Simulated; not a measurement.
**BrGeH3: test of scalar relativity, by script**

The task is a test of scalar relativity, for BrGeH3.

All numbers are computed with the Python package of the program. The levels of theory stand in the script.

**Experimental background.**

The values concern the free molecule in the gas phase, which has $C_{3v}$ symmetry and therefore three $a_1$ and three doubly degenerate $e$ fundamentals. A reference work on vibrational spectroscopy gives all six. The Ge–H stretches are at $2116\ \mathrm{cm^{-1}}$ ($\nu_1$, $a_1$) and $2127.0\ \mathrm{cm^{-1}}$ ($\nu_4$, $e$) [1]. The GeH$_3$ deformations follow at $833\ \mathrm{cm^{-1}}$ ($\nu_2$, $a_1$) and $871.4\ \mathrm{cm^{-1}}$ ($\nu_5$, $e$), and the GeH$_3$ rock at $578.1\ \mathrm{cm^{-1}}$ ($\nu_6$, $e$) [1]. The Ge–Br stretch is the lowest, at $305\ \mathrm{cm^{-1}}$ ($\nu_3$, $a_1$) [1]. These are observed fundamentals, not harmonic wavenumbers. The difference matters most for the two Ge–H stretches, where anharmonicity places the fundamental below the harmonic value by some tens of $\mathrm{cm^{-1}}$, more than the separation between the two modes.

For the Ge–Br bond length, one reference work gives $2.297\ \mathrm{Å}$ [2], and another gives $2.299\ \mathrm{Å}$, from microwave and infrared spectroscopy [3]. The two compiled values differ by only $0.002\ \mathrm{Å}$. They serve to check a calculated bond length to about a hundredth of an ångström, but not to decide between methods whose results differ by a few thousandths.

Sources

[1] a printed reference work, on vibrational frequencies of small polyatomic molecules
[2] a printed reference work, on bond lengths, covalent radii and electronegativity differences
[3] a printed reference work, on gas-phase molecular structures, bond lengths and angles

The runs below aren't set against these values.

## 1. Starting point

Bond lengths: Ge1–Br2 2.355 Å, Ge1–H3 1.602 Å, Ge1–H4 1.522 Å, Ge1–H5 1.489 Å. Angles: Br2–Ge1–H3 106.0°, Br2–Ge1–H4 111.1°, Br2–Ge1–H5 111.2°, H3–Ge1–H4 106.8°, H3–Ge1–H5 111.4°, H4–Ge1–H5 110.3°.

The script holds or builds the structure itself.

## 2. Script

File x2c_brgeh3.py:

```python
"""Scalar relativity in BrGeH3."""

import dft as az
from ase import Atoms
import numpy as np

atoms = Atoms(["Ge", "Br", "H", "H", "H"], positions=[
    (0.154, -0.0414, -0.0979),
    (-1.5914, -0.1454, 1.4802),
    (0.1259, 1.4468, -0.6908),
    (-0.1056, -0.9837, -1.2647),
    (1.4671, -0.35, 0.5317),
])
geometry = az.Crystal.molecule_from_ase(atoms)

calculation = geometry.calculation().functional("pbe").forces()
# a set contracted for a scalar-relativistic Hamiltonian goes with the relativistic run
sets = {"none": "cc-pVTZ", "scalar": "cc-pVTZ-DK"}
found = {kind: calculation.basis(gaussian=basis).pseudopotentials(relativity=kind).run(threads=1).report for kind, basis in sets.items()}
for kind, each in found.items():
    dipole = 4.803205 * np.linalg.norm(each["charge_distribution"]["dipole_moment_e_ang"])
    print(f"{kind:7s} E = {each['free_energy_ev']:.4f} eV  dipole {dipole:.3f} D  largest force component {np.abs(each['forces_ev_ang']).max():.4f} eV/A")
print(f"relativity lowers the total energy by {found['none']['free_energy_ev'] - found['scalar']['free_energy_ev']:.3f} eV")
```

## 3. The input behind the calls

The engine receives this input (first run):

```yaml
crystal:
  periodic: [false, false, false]
  atoms:
    - { symbol: Ge, position_ang: [0.154, -0.0414, -0.0979] }
    - { symbol: Br, position_ang: [-1.5914, -0.1454, 1.4802] }
    - { symbol: H, position_ang: [0.1259, 1.4468, -0.6908] }
    - { symbol: H, position_ang: [-0.1056, -0.9837, -1.2647] }
    - { symbol: H, position_ang: [1.4671, -0.35, 0.5317] }
basis:
  gaussian:
    orbitals: cc-pVTZ
hamiltonian:
  xc: pbe
  pseudopotentials:
    relativity: none
output:
  forces: true
```

## 4. The run

Launch:

```
$ python x2c_brgeh3.py
```

Log:

```text
none    E = -126597.2165 eV  dipole 1.757 D  largest force component 1.3389 eV/A
scalar  E = -128064.3945 eV  dipole 1.755 D  largest force component 1.3125 eV/A
relativity lowers the total energy by 1467.178 eV
```

Wall time 5.6 s (1 thread of Arm Neoverse V2, shared host); peak memory 0.23 GiB.

## 5. Inputs of later runs

The engine's inputs for the other runs:

Run 2, against run 1:

```diff
@@ -11 +11 @@
-    orbitals: cc-pVTZ
+    orbitals: cc-pVTZ-DK
@@ -15 +15 @@
-    relativity: none
+    relativity: scalar
```

## 6. The runs side by side

One row for each of the 2 runs:

```
run       basis  relativity   energy (eV)  SCF cycles  CPU time (s)
  1     cc-pVTZ        none  -126597.2165          15           2.5
  2  cc-pVTZ-DK      scalar  -128064.3945          15           2.8
```

## 7. Results

| quantity | value |
| --- | --- |
| relativistic lowering of the total energy | 1467.178 eV |
| runs compared | 2 |

In words: The total moves by -1467.2 eV, nearly all in the cores, and the dipole from 1.76 to 1.75 D. The geometry is a force-field or estimated start, not a minimum of this method. The basis set changes with the Hamiltonian (a set recontracted for scalar relativity), and most of the change in the total lies in the cores.
